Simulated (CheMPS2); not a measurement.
# SF2 (SMILES FSF) at DMRG/STO-3G, part 2 of 2

CheMPS2 1.8.12. Earlier steps stand in the parts before.

## Step 3: The triplet: the energy at DMRG/STO-3G

File prepare.py:

```python
from pyscf import ao2mo, cc, dft, gto, mcscf, mp, scf
from pyscf.tools import fcidump

mol = gto.M(atom="""
F
S 1 1.632318
F 2 1.632139 1 97.16102
""", basis="sto-3g", spin=2, verbose=3)
print("basis functions         : %d" % (mol.nao))
mf = scf.ROHF(mol)
mf.conv_tol = 1e-10
mf.max_cycle = 200
mf.kernel()
if not mf.converged:
    mf = mf.newton().run(mf.mo_coeff, mf.mo_occ)
print("SCF energy              : %.10f" % (mf.e_tot))
# MP2, CCSD and CCSD(T) with the same frozen core
ref = scf.UHF(mol).run(mf.make_rdm1(), conv_tol=1e-10)
pt = mp.MP2(ref, frozen=7).run()
mycc = cc.CCSD(ref, frozen=7)
mycc.max_cycle = 150
mycc.kernel()
print("E(MP2)                  : %.10f" % (pt.e_tot))
if mycc.converged:
    print("CCSD total energy       : %.10f" % (mycc.e_tot))
    print(f"CCSD(T) total energy    : {mycc.e_tot + mycc.ccsd_t():.10f}")
# a few density functionals on the same geometry and basis
ks = dft.UKS(mol, xc="wb97x").set(conv_tol=1e-9, verbose=3).run(mf.make_rdm1())
if ks.converged:
    print("E(wB97X)                : %.8f" % (ks.e_tot))
ks = dft.UKS(mol, xc="pbe").set(conv_tol=1e-9, verbose=3).run(mf.make_rdm1())
if ks.converged:
    print("E(PBE)                  : %.8f" % (ks.e_tot))
ks = dft.UKS(mol, xc="r2scan").set(conv_tol=1e-9, verbose=3).run(mf.make_rdm1())
if ks.converged:
    print("E(r2SCAN)               : %.8f" % (ks.e_tot))
# CCSD natural orbitals
occ_no, mo = mcscf.addons.make_natural_orbitals(cc.CCSD(mf.to_uhf(), frozen=7).run())
mf.mo_coeff = mo
# write the integrals of the correlated orbitals
cas = mcscf.CASCI(mf, 12, 20)
h1, ecore = cas.get_h1eff()
fcidump.from_integrals("FCIDUMP", h1, cas.get_h2eff(), 12, 20, nuc=ecore, ms=2)
# exact diagonalisation in the same space
ci = mcscf.CASCI(mf, 12, (11, 9))
ci.fix_spin_(ss=2)
ci.fcisolver.conv_tol = 1e-10
ci.fcisolver.max_cycle = 200
ci.kernel()
print("FCI energy              : %.10f" % (ci.e_tot))
```

File chemps2.input:

```
FCIDUMP = FCIDUMP
GROUP = 0
MULTIPLICITY = 3
NELECTRONS = 20
IRREP = 0
EXCITATION = 0
SWEEP_STATES = 75, 100, 100
SWEEP_ENERGY_CONV = 1e-05, 1e-05, 1e-07
SWEEP_MAX_SWEEPS = 4, 2, 6
SWEEP_NOISE_PREFAC = 0.05, 0.005, 0.0
SWEEP_DVDSON_RTOL = 3e-04, 3e-04, 3e-05
NOCC = 0
NACT = 12
NVIR = 0
MOLCAS_FIEDLER = TRUE
PRINT_CORR = TRUE
TMP_FOLDER = .
```

Run with:

```console
$ python prepare.py && chemps2 --file=chemps2.input
```

Log:

```text
$ python prepare.py
basis functions         : 19
converged SCF energy = -588.976207716094
SCF energy              : -588.9762077161
converged SCF energy = -588.986938033633  <S^2> = 2.0745876  2S+1 = 3.0493197
E(UMP2) = -589.041453858914  E_corr = -0.0545158252811058
E(SCS-UMP2) = -589.041686561065  E_corr = -0.0547485274326288
E(UCCSD) = -589.0692918242656  E_corr = -0.08235379063274623
E(MP2)                  : -589.0414538589
CCSD total energy       : -589.0692918243
UCCSD(T) correction = -0.00705294443686462
CCSD(T) total energy    : -589.0763447687
converged SCF energy = -590.300988455867  <S^2> = 2.0106086  2S+1 = 3.0070641
E(wB97X)                : -590.30098846

WARN: HOMO 0.125817477210322 >= LUMO 0.0130421992248378

WARN: HOMO 0.16299274882439 >= LUMO 0.0429543221825565

WARN: HOMO 0.131734219341415 >= LUMO 0.0061160725441407

WARN: HOMO 0.121184259883869 >= LUMO 0.00133388631657289

WARN: HOMO 0.12596772835464 >= LUMO -0.00356112707292153

WARN: HOMO 0.126461347480483 >= LUMO -0.00300763924694944

WARN: HOMO 0.126239998349265 >= LUMO -0.00337397773916404

WARN: HOMO 0.126300907259213 >= LUMO -0.00329368371043193

WARN: HOMO 0.12629172664263 >= LUMO -0.00328779312986577

WARN: HOMO 0.126292461705217 >= LUMO -0.00328762910555605

WARN: HOMO 0.126292458608321 >= LUMO -0.00328776274860612

WARN: HOMO 0.126292459299005 >= LUMO -0.00328776179763188

converged SCF energy = -589.970004921079  <S^2> = 2.0015876  2S+1 = 3.0010582
E(PBE)                  : -589.97000492

WARN: HOMO 0.107508786727774 >= LUMO 0.00212854498407214

WARN: HOMO 0.132689367269677 >= LUMO 0.0170549806961958

WARN: HOMO 0.110412303049763 >= LUMO -0.00443003937540506

WARN: HOMO 0.108120108125964 >= LUMO -0.00785626480279233

WARN: HOMO 0.108108178553655 >= LUMO -0.00798591704413579

WARN: HOMO 0.108178787524899 >= LUMO -0.00806155231397337

WARN: HOMO 0.108179431674348 >= LUMO -0.00806232503027476

WARN: HOMO 0.108179218842764 >= LUMO -0.00806159710443335

WARN: HOMO 0.10817908740262 >= LUMO -0.00806208990821661

WARN: HOMO 0.108179152733552 >= LUMO -0.00806198901131605

WARN: HOMO 0.108179140139467 >= LUMO -0.00806196981623317

converged SCF energy = -590.277755779065  <S^2> = 2.0040427  2S+1 = 3.0026939
E(r2SCAN)               : -590.27775578
E(UCCSD) = -589.068446443887  E_corr = -0.09223872779244968
CASCI E = -589.082869614207  E(CI) = -94.1954254018676  S^2 = 2.0000000
FCI energy              : -589.0828696142

$ chemps2 --file=chemps2.input

Running chemps2 version 1.8.12 () with the following options:

   FCIDUMP            = FCIDUMP
   GROUP              = c1
   MULTIPLICITY       = 3
   NELECTRONS         = 20
   IRREP              = A
   EXCITATION         = 0
   SWEEP_STATES       = [ 75 ; 100 ; 100 ]
   SWEEP_ENERGY_CONV  = [ 1e-05 ; 1e-05 ; 1e-07 ]
   SWEEP_MAX_SWEEPS   = [ 4 ; 2 ; 6 ]
   SWEEP_NOISE_PREFAC = [ 0.05 ; 0.005 ; 0 ]
   SWEEP_DVDSON_RTOL  = [ 0.0003 ; 0.0003 ; 3e-05 ]
   NOCC               = [ 0 ]
   NACT               = [ 12 ]
   NVIR               = [ 0 ]
   MOLCAS_2RDM        =
   MOLCAS_3RDM        =
   MOLCAS_F4RDM       =
   MOLCAS_FOCK        =
   MOLCAS_FIEDLER     = TRUE
   MOLCAS_MPS         = FALSE
   MOLCAS_STATE_AVG   = FALSE
   PRINT_CORR         = TRUE
   TMP_FOLDER         = .

CheMPS2::Hamiltonian : Reading FCIDUMP file FCIDUMP
CheMPS2::Hamiltonian : Finished reading FCIDUMP file FCIDUMP
   EdmistonRuedenberg::FiedlerGlobal : Cost function at start = 157.283242630098
   EdmistonRuedenberg::FiedlerGlobal : Cost function at end   = 105.088182613934
   EdmistonRuedenberg::FiedlerGlobal : Reordering = [ 10, 11, 8, 7, 3, 2, 4, 0, 1, 6, 5, 9 ].

   CheMPS2: a spin-adapted implementation of DMRG for ab initio quantum chemistry

   Stats: nIt(DAVIDSON) = 16
Energy at sites (10, 11) is -588.022801060259
   Stats: nIt(DAVIDSON) = 29
Energy at sites (9, 10) is -588.542933296178
   Stats: nIt(DAVIDSON) = 6
Energy at sites (8, 9) is -588.543260683799
   Stats: nIt(DAVIDSON) = 7
Energy at sites (7, 8) is -588.544117117161
   Stats: nIt(DAVIDSON) = 28
Energy at sites (6, 7) is -588.854388275852
   Stats: nIt(DAVIDSON) = 14
Energy at sites (5, 6) is -588.856372022096
   Stats: nIt(DAVIDSON) = 8
Energy at sites (4, 5) is -588.856648827235
   Stats: nIt(DAVIDSON) = 44
Energy at sites (3, 4) is -589.075274102645
   Stats: nIt(DAVIDSON) = 1
Energy at sites (2, 3) is -589.075274102645
   Stats: nIt(DAVIDSON) = 1
Energy at sites (1, 2) is -589.075274102645
******************************************************************
***  Information on left sweep 0 of instruction 0:
***     Elapsed wall time        = 0.825722 seconds
***     Minimum energy           = -589.075274102645
***     Maximum discarded weight = 0
******************************************************************
   Stats: nIt(DAVIDSON) = 1
Energy at sites (0, 1) is -589.075274102645
   Stats: nIt(DAVIDSON) = 1
Energy at sites (1, 2) is -589.075274102645
   Stats: nIt(DAVIDSON) = 1
Energy at sites (2, 3) is -589.075274102645
   Stats: nIt(DAVIDSON) = 1
Energy at sites (3, 4) is -589.075274102645
   Stats: nIt(DAVIDSON) = 9
Energy at sites (4, 5) is -589.077851377197
   Stats: nIt(DAVIDSON) = 8
Energy at sites (5, 6) is -589.081557617677
   Stats: nIt(DAVIDSON) = 6
Energy at sites (6, 7) is -589.082524114718
   Stats: nIt(DAVIDSON) = 5
Energy at sites (7, 8) is -589.082766681743
   Stats: nIt(DAVIDSON) = 1
Energy at sites (8, 9) is -589.082766681743
   Stats: nIt(DAVIDSON) = 1
Energy at sites (9, 10) is -589.082766681743
******************************************************************
***  Information on right sweep 0 of instruction 0:
***     Elapsed wall time        = 0.260862 seconds
***     Minimum energy           = -589.082766681743
***     Maximum discarded weight = 0
***     Energy difference with respect to previous leftright sweep = 589.082766681743
******************************************************************
[... 10 site updates ...]
******************************************************************
***  Information on left sweep 1 of instruction 0:
***     Elapsed wall time        = 0.214865 seconds
***     Minimum energy           = -589.082868875949
***     Maximum discarded weight = 0
******************************************************************
[... 10 site updates ...]
******************************************************************
***  Information on right sweep 1 of instruction 0:
***     Elapsed wall time        = 0.114748 seconds
***     Minimum energy           = -589.082869554018
***     Maximum discarded weight = 0
***     Energy difference with respect to previous leftright sweep = 0.000102872275192567
******************************************************************
[... 10 site updates ...]
******************************************************************
***  Information on left sweep 2 of instruction 0:
***     Elapsed wall time        = 0.095889 seconds
***     Minimum energy           = -589.082869554018
***     Maximum discarded weight = 0
******************************************************************
[... 10 site updates ...]
******************************************************************
***  Information on right sweep 2 of instruction 0:
***     Elapsed wall time        = 0.093403 seconds
***     Minimum energy           = -589.082869554018
***     Maximum discarded weight = 0
***     Energy difference with respect to previous leftright sweep = 2.27373675443232e-13
******************************************************************
***  Information on completed instruction 0:
***     The reduced virtual dimension DSU(2)               = 75
***     The total number of reduced MPS variables          = 4789
***     Minimum energy encountered during all instructions = -589.082869554018
***     Minimum energy encountered during the last sweep   = -589.082869554018
***     Maximum discarded weight during the last sweep     = 0
******************************************************************
[... 10 site updates ...]
******************************************************************
***  Information on left sweep 0 of instruction 1:
***     Elapsed wall time        = 0.095489 seconds
***     Minimum energy           = -589.082869554018
***     Maximum discarded weight = 0
******************************************************************
[... 10 site updates ...]
******************************************************************
***  Information on right sweep 0 of instruction 1:
***     Elapsed wall time        = 0.094465 seconds
***     Minimum energy           = -589.082869554018
***     Maximum discarded weight = 0
***     Energy difference with respect to previous leftright sweep = 1.13686837721616e-13
******************************************************************
***  Information on completed instruction 1:
***     The reduced virtual dimension DSU(2)               = 100
***     The total number of reduced MPS variables          = 4789
***     Minimum energy encountered during all instructions = -589.082869554018
***     Minimum energy encountered during the last sweep   = -589.082869554018
***     Maximum discarded weight during the last sweep     = 0
******************************************************************
[... 10 site updates ...]
******************************************************************
***  Information on left sweep 0 of instruction 2:
***     Elapsed wall time        = 0.18794 seconds
***     Minimum energy           = -589.082869611829
***     Maximum discarded weight = 0
******************************************************************
[... 10 site updates ...]
******************************************************************
***  Information on right sweep 0 of instruction 2:
***     Elapsed wall time        = 0.099781 seconds
***     Minimum energy           = -589.082869612386
***     Maximum discarded weight = 0
***     Energy difference with respect to previous leftright sweep = 5.83678456678172e-08
******************************************************************
***  Information on completed instruction 2:
***     The reduced virtual dimension DSU(2)               = 100
***     The total number of reduced MPS variables          = 4789
***     Minimum energy encountered during all instructions = -589.082869612386
***     Minimum energy encountered during the last sweep   = -589.082869612386
***     Maximum discarded weight during the last sweep     = 0
******************************************************************
********************************************
***  2-RDM and Correlations calculation  ***
********************************************
   N(N-1)                     = 380
   Double trace of DMRG 2-RDM = 380.000000000001
   Econst + 0.5 * trace(2DM-A * Ham) = -589.082869612385
   NOON of irrep A = [ 1.99971714541617 , 1.9996400576444 , 1.998157908145 , 1.99461005533059 , 1.99231374508751 , 1.97716839741385 , 1.94726859576544 , 1.94449580240605 , 1.93759579105904 , 1.08429238390432 , 0.977763609132845 , 0.146976508694836 ].
   Single-orbital entropies (Hamiltonian index order is used!) = [ 0.00242754377012131 , 0.00358760567144855 , 0.0147035947935448 , 0.0372807237801638 , 0.0493702234929112 , 0.129915686317846 , 0.277166544365021 , 0.241789450793494 , 0.23114780580256 , 0.927710012058924 , 0.964272878667841 , 0.487981133511846 ].
   Idistance(0) = 1.87075604404357
   Idistance(1) = 10.8162969474016
   Idistance(2) = 93.5751589946736
***************************************************
***  Timing information 2-RDM and Correlations  ***
***************************************************
***     Elapsed wall time        = 0.140225 seconds
***************************************************
--------------------------------------------------------
Spin correlation function = 4 * ( < S_i^z S_j^z > - < S_i^z > * < S_j^z > )
Hamiltonian index order is used!

   Columns 1 to 8

    0.000171   -0.000075   -0.000002   -0.000004   -0.000003    0.000010    0.000011   -0.000002
   -0.000075    0.000299   -0.000011   -0.000001   -0.000018    0.000002    0.000014   -0.000004
   -0.000002   -0.000011    0.001576   -0.000001   -0.000108    0.000093    0.000031    0.000116
[... 8 lines of this table left out ...]
   -0.000018   -0.000110   -0.000289   -0.000627   -0.000723    0.000648    0.014070   -0.009592

   Columns 9 to 12

   -0.000004   -0.000002    0.000005   -0.000018
   -0.000019   -0.000003   -0.000008   -0.000110
    0.000017   -0.000070   -0.000019   -0.000289
[... 8 lines of this table left out ...]
   -0.006872    0.004538   -0.015149    0.086674

--------------------------------------------------------
Spin-flip correlation function = < S_i^+ S_j^- > + < S_i^- S_j^+ >
Hamiltonian index order is used!

   Columns 1 to 8

    0.000171   -0.000075   -0.000002   -0.000004   -0.000003    0.000010    0.000011   -0.000002
   -0.000075    0.000299   -0.000011   -0.000001   -0.000018    0.000002    0.000014   -0.000004
   -0.000002   -0.000011    0.001576   -0.000001   -0.000108    0.000093    0.000031    0.000116
[... 8 lines of this table left out ...]
   -0.000018   -0.000110   -0.000289   -0.000627   -0.000723    0.000648    0.014070   -0.009592

   Columns 9 to 12

   -0.000004   -0.000002    0.000005   -0.000018
   -0.000019   -0.000003   -0.000008   -0.000110
    0.000017   -0.000070   -0.000019   -0.000289
[... 8 lines of this table left out ...]
   -0.006872    0.004538   -0.015149    0.086674

--------------------------------------------------------
Density correlation function = < n_i n_j > - < n_i > * < n_j >
Hamiltonian index order is used!

   Columns 1 to 8

    0.000416    0.000075    0.000003    0.000009    0.000004    0.000033    0.000034   -0.000008
    0.000075    0.000545    0.000015    0.000006    0.000024    0.000030    0.000108    0.000007
    0.000003    0.000015    0.002355    0.000010    0.000136    0.000321    0.000060    0.000365
[... 8 lines of this table left out ...]
   -0.000371   -0.000540   -0.002281   -0.004358   -0.008950   -0.014911   -0.054030   -0.067900

   Columns 9 to 12

   -0.000003   -0.000066   -0.000125   -0.000371
    0.000023   -0.000138   -0.000155   -0.000540
    0.000101   -0.000382   -0.000703   -0.002281
[... 8 lines of this table left out ...]
   -0.059804    0.067410   -0.040587    0.186322

--------------------------------------------------------
Singlet diradical correlation function = < d_i,up d_j,down > + < d_i,down d_j,up > - < d_i,up > * < d_j,down > - < d_i,down > * < d_j,up >
Hamiltonian index order is used!

   Columns 1 to 8

   -0.000000    0.000075    0.000003    0.000006    0.000004    0.000012    0.000012    0.000001
    0.000075   -0.000000    0.000013    0.000004    0.000021    0.000014    0.000047    0.000010
    0.000003    0.000013   -0.000001    0.000006    0.000123    0.000110    0.000020    0.000143
[... 8 lines of this table left out ...]
    0.000059    0.000151    0.000686    0.001529    0.002368    0.004778    0.016698    0.013491

   Columns 9 to 12

    0.000004   -0.000034   -0.000053    0.000059
    0.000025   -0.000068   -0.000067    0.000151
    0.000059   -0.000157   -0.000248    0.000686
[... 8 lines of this table left out ...]
    0.016000   -0.031062   -0.015687   -0.003756

--------------------------------------------------------
Two-orbital mutual information = 0.5 * ( s1(i) + s1(j) - s2(i,j) ) * ( 1 - delta(i,j) )
Hamiltonian index order is used!

   Columns 1 to 8

    0           0.000345    0.000068    0.000048    0.000093    0.000082    0.000074    0.000162
    0.000345    0           0.000084    0.000092    0.000112    0.000067    0.000134    0.000230
    0.000068    0.000084    0           0.000068    0.000749    0.000378    0.000111    0.000644
[... 8 lines of this table left out ...]
    0.000535    0.000726    0.002753    0.003354    0.009355    0.010273    0.071541    0.065781

   Columns 9 to 12

    0.000192    0.000050    0.000166    0.000535
    0.000182    0.000107    0.000338    0.000726
    0.000462    0.000207    0.000671    0.002753
[... 8 lines of this table left out ...]
    0.070530    0.080600    0.077898    0

--------------------------------------------------------
```

Run time: 8.6 s. Hardware: 1 thread of Arm Neoverse V1, shared host; peak memory 0.18 GiB.

## Step 4: Outcome

What follows sums up all 2 parts.

At DMRG/STO-3G, 7 core orbitals frozen:

| quantity | value |
| --- | --- |
| run 1, DMRG/STO-3G: total energy | -589.25905 Eh |
| run 1, DMRG/STO-3G: T1 diagnostic of the CCSD step | 0.010 |
| triplet: total energy | -589.08287 Eh |
| vertical energy of the triplet above the singlet | 4.794 eV |

In words: At this shape the triplet lies 4.79 eV (463 kJ/mol) above the singlet. In a minimal basis such a difference can be off by several eV, whatever the method.
